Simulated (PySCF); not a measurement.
**InCl (SMILES [Cl][In]) at PBE0/STO-3G**

What is the vertical ionisation energy of InCl at PBE0/STO-3G? The job is set up through a Python script.

The results are computed with PySCF 2.14.0.

8 further runs of the same task are left out: 8 set aside as unsound or not needed.

**What is known from experiment.**

These values, all taken from reference works, describe free InCl in the gas phase, not solid indium(I) chloride. In the ¹Σ ground state the bond length is 2.4012 Å [4]. Microwave spectroscopy gives Bₑ = 0.1090580 cm⁻¹ for ¹¹⁵In³⁵Cl in the X ¹Σ⁺ state [3], which corresponds to the same bond length. The harmonic wavenumber ωₑ of that state, from electronic band spectra, is 317.4 cm⁻¹ [3], to be compared with a computed harmonic value. In the excited A ³Π₀⁺ state the bond is shorter and stiffer: band spectra give rₑ = 2.333 Å, Bₑ = 0.1155 cm⁻¹ and ωₑ = 340.3 cm⁻¹ [3].

The dissociation energy D₀ of ¹¹⁵In³⁵Cl is given as 428 kJ/mol [1] and, from thermochemical data with spectroscopic evidence, as 4.44 eV [3], which is the same energy in other units. Another compilation gives 435 kJ/mol for the bond strength [2]. The difference of 7 kJ/mol is smaller than the effect of spin-orbit coupling, which lowers the separated atoms, chiefly indium, more than the molecule. A calculation that omits it overestimates the dissociation energy by roughly 20 kJ/mol (0.2 eV), before any other error.

The first ionisation energy is listed as 9.51 eV, a value that its source marks as less certain [6], while photoelectron spectroscopy gives a vertical value of 9.75 eV [3]. The latter is the one to set beside an energy difference computed at the geometry of the neutral molecule. In the ultraviolet, molecular absorption spectrometry uses a wavelength of 267.2 nm [5].

Microwave spectroscopy gives nuclear quadrupole coupling constants e²Qq of −657 MHz at indium and −13.7 MHz at chlorine [7]. A second compilation lists 657.48 MHz for ¹¹⁵In [8], which matches the microwave result in magnitude but not in sign, and is best read as a magnitude. The chlorine coupling is far weaker than in a free chlorine atom, as expected for a strongly ionic bond.

Sources

[1] a printed reference work, on Group 13 diatomic hydrides and halides
[2] a printed reference work, on melting points, boiling points and bond dissociation energies
[3] a printed reference work, on spectroscopic constants of diatomic indium halides
[4] a printed reference work, on bond properties of heteronuclear diatomic molecules
[5] a printed reference work, on molecular absorption spectrometry of diatomic metal halides
[6] a printed reference work, on gas-phase ionization energies and ion thermochemistry of chlorine compounds
[7] a printed reference work, on nuclear quadrupole coupling in group III compounds
[8] a printed reference work, on nuclear quadrupole resonance data for metal compounds

The runs below aren't set against these values.

## (1) The molecule

InCl has 2 atoms, charge 0, and is taken as a singlet. As SMILES, `[Cl][In]`. The shape comes from GFN2-xTB, which is rough for such elements, and wasn't checked as a minimum.

Bond lengths: Cl1–In2 2.386 Å.

## (2) A single-point energy at PBE0/STO-3G

File input.py:

```python
from pyscf import gto, dft

mol = gto.M(
    atom=[
    ('Cl', (0.000000, 0.000000, 0.000000)),
    ('In', (0.000000, 0.000000, 2.385660)),
],
    basis='sto-3g',
    verbose=3,
    max_memory=1860,
)

myscf = dft.RKS(mol, xc='pbe0')
myscf.grids.level = 5
myscf.conv_tol = 1e-10
myscf.kernel()
if not myscf.converged:
    myscf = myscf.newton().run(myscf.mo_coeff, myscf.mo_occ)

etot = myscf.e_tot
print('E(%s) = %.9f' % ('PBE0', etot))
```

The run is started by

```
$ OMP_NUM_THREADS=1 python input.py
```

Standard output:

```text
converged SCF energy = -6139.67599779266
E(PBE0) = -6139.675997793
```

Wall time 2.7 s (1 thread of Arm Neoverse V1, shared host); peak memory 0.24 GiB.

## (3) The doublet cation, same level

File start.xyz:

```xyz
2

Cl     0.000000     0.000000     0.000000
In     0.000000     0.000000     2.385660
```

File calc.py:

```python
from pyscf import gto, dft

mol = gto.Mole()
mol.atom = 'start.xyz'
mol.verbose = 3
mol.charge = 1
mol.max_memory = 1860
mol.spin = 1
mol.basis = 'sto-3g'
mol.build()

mf = dft.UKS(mol, xc='pbe0')
mf.conv_tol = 1e-10
mf.grids.level = 5
mf.kernel()
if not mf.converged:
    mf = mf.newton().run(mf.mo_coeff, mf.mo_occ)

etot = mf.e_tot
print('E = %.10f Eh' % etot)
```

The run is started by

```
$ OMP_NUM_THREADS=1 python calc.py
```

Standard output:

```text
WARN: HOMO -0.548784721608337 >= LUMO -0.548784721608341

converged SCF energy = -6139.44316458838  <S^2> = 0.75368564  2S+1 = 2.0036822
E = -6139.4431645884 Eh
```

Run time: 4.5 s. Hardware: 1 thread of Arm Neoverse V1, shared host; peak memory 0.24 GiB.

## (4) What came out

Level: PBE0/STO-3G.

```
                                          quantity           value
                        singlet InCl: total energy  -6139.67600 Eh
                       singlet InCl: dipole moment          3.11 D
                         singlet InCl: HOMO energy        -3.60 eV
                         singlet InCl: LUMO energy         1.86 eV
                       singlet InCl: HOMO–LUMO gap         5.46 eV
                      doublet cation: total energy  -6139.44316 Eh
doublet cation: HOMO energy (highest over α and β)       -12.09 eV
 doublet cation: LUMO energy (lowest over α and β)        -9.00 eV
                              doublet cation: ⟨S²⟩           0.754
vertical ionisation energy (to the doublet cation)        6.336 eV
```

**Reading.** Removing an electron at fixed nuclei costs 6.34 eV (146 kcal/mol). The negative HOMO energy of the first species, 3.60 eV, lies 2.74 eV below that difference. In a minimal basis such a difference can be off by several eV, whatever the method. Relativity is left out (singlet InCl) although the molecule holds a heavy atom. Relativity is left out (doublet cation) although the molecule holds a heavy atom.
